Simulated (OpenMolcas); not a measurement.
# A workflow on S2O (Disulfur monoxide)

Wanted: a single-point energy (UHF/STO-3G), then a single-point energy (CASSCF(4,4)/STO-3G), then a single-point energy (CASPT2(4,4)/STO-3G), then a single-point energy (SC-NEVPT2(4,4)/STO-3G), then the energy (MRCI(4,4)/STO-3G) of S2O (Disulfur monoxide). 

Program for the calculation: OpenMolcas 26.06.

4 further runs of the same task are left out: 3 that didn't finish, 1 set aside as unsound or not needed.

**Experimental background.**

The species is the bent gas-phase molecule with the atom order S–S–O; all the values are compiled ones from reference works. Its geometry comes from infrared and microwave spectroscopy and is given under several definitions of structure, which treat zero-point vibration differently and so need not coincide. The S–O distance is 1.45621 ± 0.00013 Å as the equilibrium value r_e, 1.4554 ± 0.0003 Å in the mass-dependent structure r_m^ρ, 1.4586 ± 0.0019 Å in the substitution structure r_s and 1.457 ± 0.015 Å in the effective structure r_0 [4]. These span about 0.003 Å, and the gap of 0.0008 Å between r_e and r_m^ρ exceeds their combined uncertainties. For comparison with a computed energy minimum, r_e is the appropriate S–O distance, since the other three are not defined at the minimum. The S–S distance is 1.8840 ± 0.0002 Å (r_m^ρ), 1.8852 ± 0.0022 Å (r_s) and 1.887 ± 0.012 Å (r_0) [4], three values that agree within their uncertainties. Of these, r_m^ρ is designed to approximate the equilibrium distance most closely, but the S–O results show that it can depart from r_e by more than its quoted error. The S–S–O angle depends little on the definition: it is 117.876 ± 0.004° at equilibrium, 117.89 ± 0.01° for r_m^ρ, 117.91 ± 0.17° for r_s and 118.01 ± 0.43° for r_0 [4], while another compilation gives an r_0 angle of 118° [3].

The rotational constants from rotational spectroscopy, in the A-reduction, are A = 41915.44 MHz, B = 5059.1 MHz and C = 4507.16 MHz [6]. A second compilation lists A₀ = 1.398 cm⁻¹, B₀ = 0.169 cm⁻¹ and C₀ = 0.150 cm⁻¹ for the ground vibrational level [3], and the two sets agree after conversion of units, to the digits given. With B and C close together and A much larger, the molecule is a near-prolate asymmetric top. The total electric dipole moment is 1.47 D [5]. The first ionisation energy of the SSO isomer is 10.584 ± 0.005 eV [2]. The enthalpy of formation of the ideal gas from the elements at 0 K is −12.75 ± 0.25 kcal/mol [1]. This enthalpy includes the molecule's zero-point energy, roughly 3 kcal/mol, which has to be added to a static electronic energy, with the corresponding terms for the elements, before the two are compared.

Sources

[1] a printed reference work, on enthalpies of formation of small gas molecules
[2] a printed reference work, on ionisation energies of gas-phase atoms and small molecules
[3] a printed reference work, on rotational constants and geometry of small molecules
[4] a printed reference work, on Structures of small inorganic molecules from spectroscopy
[5] a printed reference work, on electric dipole moments of small molecules
[6] a printed reference work, on rotational and centrifugal distortion constants of asymmetric rotors

The runs below aren't set against these values.

## 1. The structure to begin with

S2O: 3 atoms, total charge 0, spin state singlet. SMILES: `O=S=S`. The O1–S2 distance was set to 3.621 Å, away from the relaxed value. At this shape a bond of the SMILES string is far longer than usual.

Bond lengths: S2–S3 1.909 Å.

## 2. A single-point energy at UHF/STO-3G (run 1)

step1.input

```
* OS2 Hartree-Fock
>>> EXPORT MOLCAS_PRINT=2

&GATEWAY
 BasLib
 $CurrDir
 BasisSet
 O.STO-3G....
 O1 0.239217 3.304528 0.968859 angstrom
 End of Basis
 BasisSet
 S.STO-3G....
 S2 0.559470 -0.210460 0.159300 angstrom
 S3 -0.990830 -0.985060 -0.642420 angstrom
 End of Basis

&SEWARD

&SCF
 UHF
 Scramble
 0.25
 PrOrbitals
 1 1
```

The basis set STO-3G is read from a file made from the Basis Set Exchange's data (not shown).

Command:

```sh
$ export MOLCAS_MEM=1860
$ pymolcas step1.input > step1.log
```

Output:

```text
--- Start Module: gateway ---
[...]
--- Stop Module: gateway /rc=_RC_ALL_IS_WELL_ ---
--- Start Module: seward ---
[...]
      Basis functions           23
--- Stop Module: seward /rc=_RC_ALL_IS_WELL_ ---
--- Start Module: scf ---
[...]
       Convergence after  50 Iterations
[...]
::    Total SCF energy                               -860.0712511603
[...]
      Total spin, S                                     1.0019446243
[...]
      Total electronic charge=   40.000000
      Total            charge=   -0.000000
[...]
      Dipole Moment (debye):
      Origin of the operator (angstrom)=   -0.1247    0.1830    0.0006
                   X= -8.8216E-03               Y= -8.7318E-03               Z= -6.3233E-03           Total=  1.3930E-02
      Quadrupole Moment (debye*angstrom):
[...]
--- Stop Module: scf /rc=_RC_ALL_IS_WELL_ ---
[...]
```

It took 2.6 s on 1 thread of Arm Neoverse V1, shared host; peak memory 0.37 GiB.

## 3. A single-point energy at CASSCF(4,4)/STO-3G (run 2)

step2.inp

```
&GATEWAY
BasLib=$CurrDir
BasisSet
O.STO-3G....
O1 0.239217 3.304528 0.968859 angstrom
End of Basis
BasisSet
S.STO-3G....
S2 0.559470 -0.210460 0.159300 angstrom
S3 -0.990830 -0.985060 -0.642420 angstrom
End of Basis
&SEWARD
&RASSCF
FileOrb=$CurrDir/step1.UnaOrb
Spin=1
Nactel=4 0 0
Inactive=18
Ras2=4
OrbListing=Nothing
OrbAppear=Compact
```

The basis set STO-3G is read from a file made from the Basis Set Exchange's data (not shown).

Command:

```sh
$ export MOLCAS_MEM=1860
$ pymolcas step2.inp > step2.log
```

Output:

```text
--- Start Module: gateway ---
[...]
--- Stop Module: gateway /rc=_RC_ALL_IS_WELL_ ---
--- Start Module: seward ---
[...]
      Basis functions           23
--- Stop Module: seward /rc=_RC_ALL_IS_WELL_ ---
--- Start Module: rasscf ---
[...]
      Number of active orbitals                  4
[...]
      Spin quantum number                      0.0
[...]
      Active orbitals                            4
[...]
      Number of CSFs                            20
[...]
      Number of root(s) required                 1
[...]
      Convergence after 10 iterations
[...]
      printout of CI-coefficients larger than  0.05 for root  1
      energy=    -860.127400
      conf/sym  1111     Coeff  Weight
             1  2200  -0.43725 0.19119
             6  2020   0.43602 0.19012
            10  udud   0.43291 0.18741
            14  0202   0.43002 0.18492
            15  uudd  -0.24992 0.06246
            20  0022  -0.42884 0.18390
      Natural orbitals and occupation numbers for root  1
      sym 1:   1.012480   1.002091   0.997909   0.987520
      ************************************************************************************************************************
      *                                                    Final results                                                     *
[...]
::    RASSCF root number  1 Total energy:   -860.12739990
[...]
      Total electronic charge=   40.000000
      Total            charge=   -0.000000
[...]
      Dipole Moment (debye):
      Origin of the operator (angstrom)=   -0.1247    0.1830    0.0006
                   X= -1.0569E-02               Y= -9.3739E-03               Z= -7.0915E-03           Total=  1.5807E-02
      Quadrupole Moment (debye*angstrom):
[...]
--- Stop Module: rasscf /rc=_RC_ALL_IS_WELL_ ---
[...]
```

It took 1.7 s on 1 thread of Arm Neoverse V1, shared host; peak memory 0.37 GiB.

## 4. A single-point energy at CASPT2(4,4)/STO-3G (run 3)

step3.inp

```
>>> EXPORT MOLCAS_PRINT=2

&GATEWAY
 BasLib=$CurrDir
 BasisSet
 O.STO-3G....
 O1 0.239217 3.304528 0.968859 angstrom
 End of Basis
 BasisSet
 S.STO-3G....
 S2 0.559470 -0.210460 0.159300 angstrom
 S3 -0.990830 -0.985060 -0.642420 angstrom
 End of Basis

&SEWARD

&RASSCF
 FileOrb=$CurrDir/step2.RasOrb
 Spin=1
 Nactel=4 0 0
 Inactive=18
 Ras2=4
 OrbListing=Nothing
 OrbAppear=Compact

&CASPT2
 Imaginary=0.1
 Frozen=11
```

The basis set STO-3G is read from a file made from the Basis Set Exchange's data (not shown).

Command:

```sh
$ export MOLCAS_MEM=1860
$ pymolcas step3.inp > step3.log
```

Output:

```text
--- Start Module: gateway ---

                                              &GATEWAY

                       available to each process: 1.9 GB of memory, 1 thread

 Basis Set     1 Label: O.STO-3G....
 Basis set is read from library:.
 basistype.tbl is not found

 Basis Set     2 Label: S.STO-3G....
 Basis set is read from library:.
 basistype.tbl is not found

++    Symmetry information:
      ---------------------

                    Character Table for C1

                             E
                    a        1  x, y, xy, Rz, z, xz, Ry, yz, Rx, I
--

++    Basis set information:
      ----------------------

      Basis set label: O.STO-3G.........

      Electronic valence basis set:
      ------------------
      Associated Effective Charge   8.000000 au
      Associated Actual Charge      8.000000 au
      Nuclear Model: Point charge

      Shell  nPrim  nBasis  Cartesian Spherical Contaminant
         s       6       2        X
         p       3       1        X

      Basis set label: S.STO-3G.........

[... 92 lines left out ...]
      Nuclear repulsion energy =  103.92659644
[... 77 lines left out ...]
      Convergence after  4 iterations
[... 10 lines left out ...]
      printout of CI-coefficients larger than  0.05 for root  1
[... 1 line left out ...]
      conf/sym  1111     Coeff  Weight
[... 11 lines left out ...]
      *                                                    Final results                                                     *
[... 6 lines left out ...]
      RASSCF energy for state  1                   -860.12739990
[... 12 lines left out ...]
::    RASSCF root number  1 Total energy:   -860.12739990
[... 29 lines left out ...]
      Dipole Moment (debye):
[... 13 lines left out ...]
      Spin density orbitals for root   1 are written to the SPDORB.1 file
[... 52 lines left out ...]
      Imaginary shift                            0.10
[... 3 lines left out ...]
--------------------------------------------------------------------------------
 Estimated memory requirements:
  POLY3 :                   250840
  RHS:                      253264
  SIGMA :                   251792
  PRPCTL:                        0
 Available workspace:    232490254

++ CASPT2 computation for group   1

********************************************************************************
 Multi-State initialization phase begins for group   1
--------------------------------------------------------------------------------
********************************************************************************
 Compute H0 matrices for state    1
--------------------------------------------------------------------------------
--------------------------------------------------------------------------------
 H0 matrices have been computed.

********************************************************************************
  CASPT2 EQUATION SOLUTION
--------------------------------------------------------------------------------
 Invalid disk address                    -8
 I/O error in DaFile_checkarg
 Unit =                    45

--- Stop Module: caspt2 /rc=-6 ---

.########################.
.# Non-zero return code #.
.########################.

    Timing: Wall=1.43 User=1.06 System=0.36
```

Wall time 1.7 s (1 thread of Arm Neoverse V1, shared host); peak memory 0.37 GiB.

The job broke off with an error.

## 5. A single-point energy at SC-NEVPT2(4,4)/STO-3G (run 4)

step4.inp

```
>>> EXPORT MOLCAS_PRINT=2

&GATEWAY
 BasLib = $CurrDir
 BasisSet
 O.STO-3G....
 O1 0.239217 3.304528 0.968859 angstrom
 End of Basis
 BasisSet
 S.STO-3G....
 S2 0.559470 -0.210460 0.159300 angstrom
 S3 -0.990830 -0.985060 -0.642420 angstrom
 End of Basis

&SEWARD

&RASSCF
 FileOrb = $CurrDir/step2.RasOrb
 Spin = 1
 Nactel = 4 0 0
 Inactive = 18
 Ras2 = 4
 OrbListing = Nothing
 OrbAppear = Compact

&CASPT2
 SC-NEVPT2
 Frozen = 11
```

The basis set STO-3G is read from a file made from the Basis Set Exchange's data (not shown).

Command:

```sh
$ export MOLCAS_MEM=1860
$ pymolcas step4.inp > step4.log
```

Output:

```text
--- Start Module: gateway ---
[...]
--- Stop Module: gateway /rc=_RC_ALL_IS_WELL_ ---
[...]
      Basis functions           23
[...]
--- Start Module: rasscf ---
[...]
      Number of active orbitals                  4
[...]
      Spin quantum number                      0.0
[...]
      Active orbitals                            4
[...]
      Number of CSFs                            20
[...]
      Number of root(s) required                 1
[...]
      Convergence after  4 iterations
[...]
      printout of CI-coefficients larger than  0.05 for root  1
      energy=    -860.127400
      conf/sym  1111     Coeff  Weight
             1  2200  -0.43725 0.19119
             6  2020   0.43602 0.19012
            10  udud   0.43291 0.18741
            14  0202   0.43002 0.18492
            15  uudd  -0.24992 0.06246
            20  0022  -0.42884 0.18390
      Natural orbitals and occupation numbers for root  1
      sym 1:   1.012480   1.002091   0.997909   0.987520
      ************************************************************************************************************************
      *                                                    Final results                                                     *
[...]
::    RASSCF root number  1 Total energy:   -860.12739990
[...]
      Total electronic charge=   40.000000
      Total            charge=   -0.000000
[...]
      Dipole Moment (debye):
      Origin of the operator (angstrom)=   -0.1247    0.1830    0.0006
                   X= -1.0568E-02               Y= -9.3563E-03               Z= -7.0866E-03           Total=  1.5794E-02
      Quadrupole Moment (debye*angstrom):
[...]
--- Stop Module: rasscf /rc=_RC_ALL_IS_WELL_ ---
--- Start Module: caspt2 ---
[...]
 ###    WARNING: User changed nr of frozen orbitals.                         ###
 ###############################################################################
[...]
      E2 (Variational):          -0.0372840863
[...]
      E2 (Variational):          -0.0372833681
      Total energy:            -860.1646832707
[...]
      Reference weight:           0.97504
[...]
::    SC-NEVPT2 Root  1     Total energy:   -860.16468327
[...]
--- Stop Module: caspt2 /rc=_RC_ALL_IS_WELL_ ---
[...]
```

Wall time 1.7 s (1 thread of Arm Neoverse V1, shared host); peak memory 0.37 GiB.

## 6. A single-point energy at MRCI(4,4)/STO-3G (run 5)

step5.input

```
>>> EXPORT MOLCAS_PRINT=2

&GATEWAY
  BasLib = $CurrDir
  BasisSet
  O.STO-3G....
  O1 0.239217 3.304528 0.968859 angstrom
  End of Basis
  BasisSet
  S.STO-3G....
  S2 0.559470 -0.210460 0.159300 angstrom
  S3 -0.990830 -0.985060 -0.642420 angstrom
  End of Basis

&SEWARD

&RASSCF
  FileOrb = $CurrDir/step2.RasOrb
  Spin = 1
  Nactel = 4 0 0
  Inactive = 18
  Ras2 = 4
  OrbListing = Nothing
  OrbAppear = Compact

&MOTRA
  LumOrb
  Frozen = 11

&GUGA
  Electrons = 18
  Spin = 1
  Inactive = 7
  Active = 4
  CIAll = 1

&MRCI
  SDCI
```

The basis set STO-3G is read from a file made from the Basis Set Exchange's data (not shown).

Command:

```sh
$ export MOLCAS_MEM=1860
$ pymolcas step5.input > step5.log
```

Output:

```text
--- Start Module: gateway ---
[...]
--- Stop Module: gateway /rc=_RC_ALL_IS_WELL_ ---
[...]
      Basis functions           23
[...]
      Number of active orbitals                  4
[...]
      Spin quantum number                      0.0
[...]
      Active orbitals                            4
[...]
      Number of CSFs                            20
[...]
      Number of root(s) required                 1
[...]
      Convergence after  4 iterations
[...]
      printout of CI-coefficients larger than  0.05 for root  1
      energy=    -860.127400
      conf/sym  1111     Coeff  Weight
             1  2200  -0.43725 0.19119
             6  2020   0.43602 0.19012
            10  udud   0.43291 0.18741
            14  0202   0.43002 0.18492
            15  uudd  -0.24992 0.06246
            20  0022  -0.42884 0.18390
      Natural orbitals and occupation numbers for root  1
      sym 1:   1.012480   1.002091   0.997909   0.987520
      ************************************************************************************************************************
      *                                                    Final results                                                     *
[...]
::    RASSCF root number  1 Total energy:   -860.12739990
[...]
      Dipole Moment (debye):
      Origin of the operator (angstrom)=   -0.1247    0.1830    0.0006
                   X= -1.0568E-02               Y= -9.3563E-03               Z= -7.0866E-03           Total=  1.5794E-02
      Quadrupole Moment (debye*angstrom):
[...]
      *** WARNING: Default frozen orbitals is overwritten by user input.
      *** Default values:  11
[...]
--- Start Module: guga ---
[...]
--- Stop Module: guga /rc=_RC_ALL_IS_WELL_ ---
--- Start Module: mrci ---
[...]
       (But an ACPF correction will be computed)
       USE THE DEFAULT ACPF G-VALUE GFAC=  0.11111111111111110
[...]
                      CI ENERGY:  -860.19120353
[...]
                ACPF CORRECTION:    -0.01295971
[...]
      Total electronic charge=   40.000000
      Total            charge=   -0.000000
[...]
     ACPF CORRECTION:     -0.01295971
[...]
  CI State   1     Total energy:   -860.19120353     QDav:     -0.01495949     QACPF:     -0.01295971
[...]
--- Stop Module: mrci /rc=_RC_ALL_IS_WELL_ ---
[...]
```

It took 3.6 s on 1 thread of Arm Neoverse V1, shared host; peak memory 0.37 GiB.

## 7. What came out

| quantity | value |
| --- | --- |
| run 1, UHF/STO-3G: total energy | -860.07125 Eh |
| run 1, UHF/STO-3G: dipole moment | 0.01 D |
| run 1, UHF/STO-3G: HOMO energy | -5.99 eV |
| run 1, UHF/STO-3G: LUMO energy | 5.60 eV |
| run 1, UHF/STO-3G: HOMO–LUMO gap | 11.59 eV |
| run 1, UHF/STO-3G: ⟨S²⟩ | 2.006 |
| run 2, CASSCF(4,4)/STO-3G: total energy | -860.12740 Eh |
| run 2, CASSCF(4,4)/STO-3G: dipole moment (CASSCF density) | 0.02 D |
| run 4, SC-NEVPT2(4,4)/STO-3G: total energy | -860.16468 Eh |
| run 4, SC-NEVPT2(4,4)/STO-3G: dipole moment (CASSCF density) | 0.02 D |
| run 5, MRCI(4,4)/STO-3G: total energy | -860.19120 Eh |
| run 5, MRCI(4,4)/STO-3G: dipole moment (CASSCF density) | 0.02 D |
| run 3, CASPT2(4,4)/STO-3G | no result (crashed) |

What this shows: ⟨S²⟩ (run 1, UHF/STO-3G) is 2.01 where a pure singlet has 0.00: the reference is spin-contaminated. The run (run 1, UHF/STO-3G) may have ended on a state above the lowest. 1 of the 5 runs did not end normally.
